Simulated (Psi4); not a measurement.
**r2SCAN/def2-TZVPPD run of P2 (diphosphorus)**

Aim: the vertical electron affinity of P2 (diphosphorus) at r2SCAN/def2-TZVPPD, from 2 runs. 

The calculation is run with Psi4 1.11.

1 further run of the same task is left out (it didn't finish).

**What is known from experiment.**

Diphosphorus, P₂: measured properties of the free molecule

All the values here are for P₂ in the gas and are taken from reference works.

Spectroscopy gives the geometry and the vibration of the molecule in its electronic ground state, X ¹Σg⁺. Ultraviolet spectroscopy puts the equilibrium P–P distance at 1.8931 Å [8]. Other compiled equilibrium distances are 1.8939 Å [5] and 1.89 Å [7], so the two more closely quoted lengths differ by 0.0008 Å. The harmonic vibrational constant ωₑ is given as 780.89 cm⁻¹ [5] and 780.8 cm⁻¹ [7]. Both are harmonic constants, to be compared with a calculated harmonic frequency; the observed fundamental lies a few cm⁻¹ lower because the bond is anharmonic.

Ionisation of the neutral molecule requires 10.53 eV [9] or 10.56 eV [7], a difference of 0.03 eV.

For dissociation into two phosphorus atoms, the energy D₀ of the ground state is 5.031 eV [5]. A second compilation gives a dissociation energy of 5.03 eV [6], and a third gives a P–P bond energy of 117 kcal/mol [4], or about 5.1 eV. D₀ is counted from the lowest vibrational level, so the well depth from a static calculation has to be reduced by the zero-point energy, about 0.05 eV, before the two are compared.

Thermochemical data give the enthalpy of formation of the gas from white phosphorus. The compiled values are 144.0 ± 2 kJ/mol at 298.15 K [3] and 143.65 ± 2.1 kJ/mol [1], which agree well within their uncertainties. An older value, 33.82 kcal/mol at 298.15 K [2], is lower by roughly 2 kJ/mol. White phosphorus is not the most stable form of the element, and a calculation that takes black phosphorus as its reference should give a larger enthalpy of formation.

Sources

[1] a printed reference work, on standard thermodynamic properties of minerals and elements
[2] a printed reference work, on heats and free energies of formation of compounds
[3] a printed reference work, on standard thermochemical values of elements and compounds
[4] a printed reference work, on lone pairs, electronegativity and diatomic bond energies
[5] a printed reference work, on spectroscopic constants of diatomic molecules
[6] a printed reference work, on electron affinities and diatomic molecule dissociation energies
[7] a printed reference work, on atomic polarizabilities and spectroscopic constants of diatomic molecules
[8] a printed reference work, on gas-phase molecular structures of inorganic molecules
[9] a printed reference work, on ionic radii, ionisation potentials and electron affinities

This is context; the session makes no direct comparison.

### 1 The molecule

The species is P2 (2 atoms), meant as a singlet with charge 0. SMILES: `P#P`. The bond length is the measured one.

Bond lengths: P1–P2 1.893 Å.

### 2 Energy and forces at r2SCAN/def2-TZVPPD

Contents of calc.py:

```python
import psi4

psi4.set_memory(1600000000)
psi4.set_num_threads(1)
psi4.set_output_file('psi4.out', False)

geom = psi4.geometry("""
0 1
P      0.000000     0.000000     0.000000
P      0.000000     0.000000     1.893400
symmetry c1
no_reorient
no_com
""")

options = {'basis': 'def2-TZVPPD', 'puream': True, 'e_convergence': 1e-09, 'd_convergence': 1e-08, 'scf_type': 'pk', 'dft_radial_points': 99, 'dft_spherical_points': 590}
psi4.set_options(options)

result, w = psi4.gradient('r2scan', return_wfn=True)
psi4.oeprop(w, 'DIPOLE', 'MULLIKEN_CHARGES', 'MAYER_INDICES')
print('gradient / Eh bohr^-1')
print(result.np.round(6))
print(f'energy = {w.energy():.10f} Eh')
for k, v in sorted(psi4.core.scalar_variables().items()):
    print(f'{k:45s} {v:18.10f}')
```

Run with:

```bash
python calc.py
```

psi4.out:

```text
[...]
  Running in c1 symmetry.
[...]
  Nuclear repulsion =   62.884162036944126
[...]
  Multiplicity = 1
[...]
  Nalpha       = 15
  Nbeta        = 15
[...]
    Number of basis functions: 96
[...]
   @RKS iter   1:  -682.55435683903511   -2.23780e-01   5.75158e-03 ADIIS/DIIS
[...]
   @RKS iter   8:  -682.65624046834387   -2.34195e-11   7.79574e-09 DIIS
[...]
    Orbital Energies [Eh]
    ---------------------
    Doubly Occupied:
       1A    -76.776914     2A    -76.776879     3A     -6.490235
       4A     -6.489801     5A     -4.634230     6A     -4.634230
       7A     -4.634029     8A     -4.634029     9A     -4.630489
      10A     -4.628184    11A     -0.648283    12A     -0.437805
      13A     -0.273746    14A     -0.271260    15A     -0.271260
[...]
  @RKS Final Energy:  -682.65624046834387
   => Energetics <=
    Nuclear Repulsion Energy =             62.8841620369441259
    One-Electron Energy =               -1069.1728425020623945
    Two-Electron Energy =                 370.0127969057224391
    DFT Exchange-Correlation Energy =     -46.3803569089480305
    Empirical Dispersion Energy =           0.0000000000000000
    VV10 Nonlocal Energy =                  0.0000000000000000
    Total Energy =                       -682.6562404683438672
[...]
  -Total Gradient:
     Atom            X                  Y                   Z
    ------   -----------------  -----------------  -----------------
       1        0.000000000083    -0.000000000012    -0.002599900647
       2       -0.000000000083     0.000000000012     0.002599900645
[...]
 Multipole Moments:
 ------------------------------------------------------------------------------------
     Multipole            Electronic (a.u.)      Nuclear  (a.u.)        Total (a.u.)
 ------------------------------------------------------------------------------------
 L = 1.  Multiply by 2.5417464519 to convert [e a0] to [Debye]
 Dipole X            :         -0.0000000            0.0000000           -0.0000000
 Dipole Y            :         -0.0000000            0.0000000           -0.0000000
 Dipole Z            :        -53.6701117           53.6701117            0.0000000
 Magnitude           :                                                    0.0000000
[...]
  Mulliken Charges: (a.u.)
   Center  Symbol    Alpha    Beta     Spin     Total
       1     P     7.50000  7.50000  0.00000 -0.00000
       2     P     7.50000  7.50000  0.00000  0.00000
   Total alpha = 15.00000, Total beta = 15.00000, Total charge =  0.00000
  Mayer Bond Indices:
[...]
```

Standard output:

```text
gradient / Eh bohr^-1
[[ 0.     -0.     -0.0026]
 [-0.      0.      0.0026]]
energy = -682.6562404683 Eh
CURRENT ENERGY                                   -682.6562404683
CURRENT REFERENCE ENERGY                         -682.6562404683
DD SOLVATION ENERGY                                 0.0000000000
DFT FUNCTIONAL TOTAL ENERGY                      -682.6562404683
DFT TOTAL ENERGY                                 -682.6562404683
DFT VV10 ENERGY                                     0.0000000000
DFT XC ENERGY                                     -46.3803569089
GRID ELECTRONS ALPHA                               15.0000000859
GRID ELECTRONS BETA                                15.0000000859
GRID ELECTRONS TOTAL                               30.0000001719
NUCLEAR REPULSION ENERGY                           62.8841620369
ONE-ELECTRON ENERGY                             -1069.1728425021
PCM POLARIZATION ENERGY                             0.0000000000
PE ENERGY                                           0.0000000000
SCF ITERATION ENERGY                             -682.6562404683
SCF ITERATIONS                                      8.0000000000
SCF TOTAL ENERGY                                 -682.6562404683
TWO-ELECTRON ENERGY                               370.0127969057
XC GRID RADIAL POINTS                              99.0000000000
XC GRID SPHERICAL POINTS                          590.0000000000
XC GRID TOTAL POINTS                           111250.0000000000
```

It took 29 s on 1 thread of AMD EPYC 7R43 (Zen 3), shared host; peak memory 0.7 GiB.

### 3 The doublet anion: the energy at U-r2SCAN/def2-TZVPPD

Contents of job.inp:

```
memory 1600 mb

molecule {
  -1 2
  P      0.00000000     0.00000000     0.00000000
  P      0.00000000     0.00000000     3.57800744
  units au
  symmetry c1
}

set globals {
  basis def2-TZVPPD
  reference uks
  puream true
  e_convergence 1e-09
  d_convergence 1e-08
  scf_type pk
  dft_radial_points 99
  dft_spherical_points 590
  maxiter 100
}

result = energy('r2scan')
```

Run with:

```bash
psi4 -i job.inp -o job.out -n 1
```

job.out:

```text
[...]
  Running in c1 symmetry.
[...]
  Nuclear repulsion =   62.884162141373302
[...]
  Multiplicity = 2
[...]
  Nalpha       = 16
  Nbeta        = 15
[...]
    Number of basis functions: 96
[...]
   @UKS iter   1:  -682.45982549990367   -1.29249e-01   7.10208e-03 ADIIS/DIIS
[...]
   @UKS iter  40:  -682.67624020591120   -1.69621e-10   9.48572e-09 DIIS
[...]
   @S^2 Observed:                7.581711904E-01
[...]
    Orbital Energies [Eh]
    ---------------------
    Alpha Occupied:
       1A    -76.520072     2A    -76.520037     3A     -6.234692
       4A     -6.234253     5A     -4.380066     6A     -4.379862
       7A     -4.377383     8A     -4.377179     9A     -4.376453
      10A     -4.374123    11A     -0.410804    12A     -0.208069
      13A     -0.046978    14A     -0.046789    15A     -0.045031
      16A      0.081432
    Alpha Virtual:
      17A      0.095343    18A      0.190496    19A      0.204840
      20A      0.267670    21A      0.267857    22A      0.274355
      23A      0.292771    24A      0.295942    25A      0.306466
[...]
  @UKS Final Energy:  -682.67624020591120
   => Energetics <=
    Nuclear Repulsion Energy =             62.8841621413733023
    One-Electron Energy =               -1076.6249600624119012
    Two-Electron Energy =                 377.6962740822158366
    DFT Exchange-Correlation Energy =     -46.6317163670883588
    Empirical Dispersion Energy =           0.0000000000000000
    VV10 Nonlocal Energy =                  0.0000000000000000
    Total Energy =                       -682.6762402059111992
[...]
 Multipole Moments:
 ------------------------------------------------------------------------------------
     Multipole            Electronic (a.u.)      Nuclear  (a.u.)        Total (a.u.)
 ------------------------------------------------------------------------------------
 L = 1.  Multiply by 2.5417464519 to convert [e a0] to [Debye]
 Dipole X            :          0.0000000            0.0000000            0.0000000
 Dipole Y            :          0.0000000            0.0000000            0.0000000
 Dipole Z            :          0.0000000            0.0000000            0.0000000
 Magnitude           :                                                    0.0000000
[...]
```

Run time: 1.9 min. Hardware: 1 thread of AMD EPYC 7R43 (Zen 3), shared host; peak memory 0.7 GiB.

### 4 Summary of results

Level: r2SCAN/def2-TZVPPD.

| quantity | value |
| --- | --- |
| singlet P2: total energy | -682.65624 Eh |
| singlet P2: dipole moment | 0.00 D |
| singlet P2: HOMO energy | -7.38 eV |
| singlet P2: LUMO energy | -3.33 eV |
| singlet P2: HOMO–LUMO gap | 4.05 eV |
| singlet P2: largest force on an atom | 0.134 eV/Å |
| doublet anion: total energy | -682.67624 Eh |
| doublet anion: HOMO energy (highest over α and β) | 2.22 eV |
| doublet anion: LUMO energy (lowest over α and β) | 2.59 eV |
| doublet anion: ⟨S²⟩ | 0.758 |
| vertical electron affinity (to the doublet anion) | 0.544 eV |

In words: At fixed nuclei the extra electron is bound by 0.54 eV (12.6 kcal/mol). The HOMO (doublet anion) lies at positive energy, 2.22 eV, as semi-local functionals often give for anions; only total energies tell whether the electron is bound.
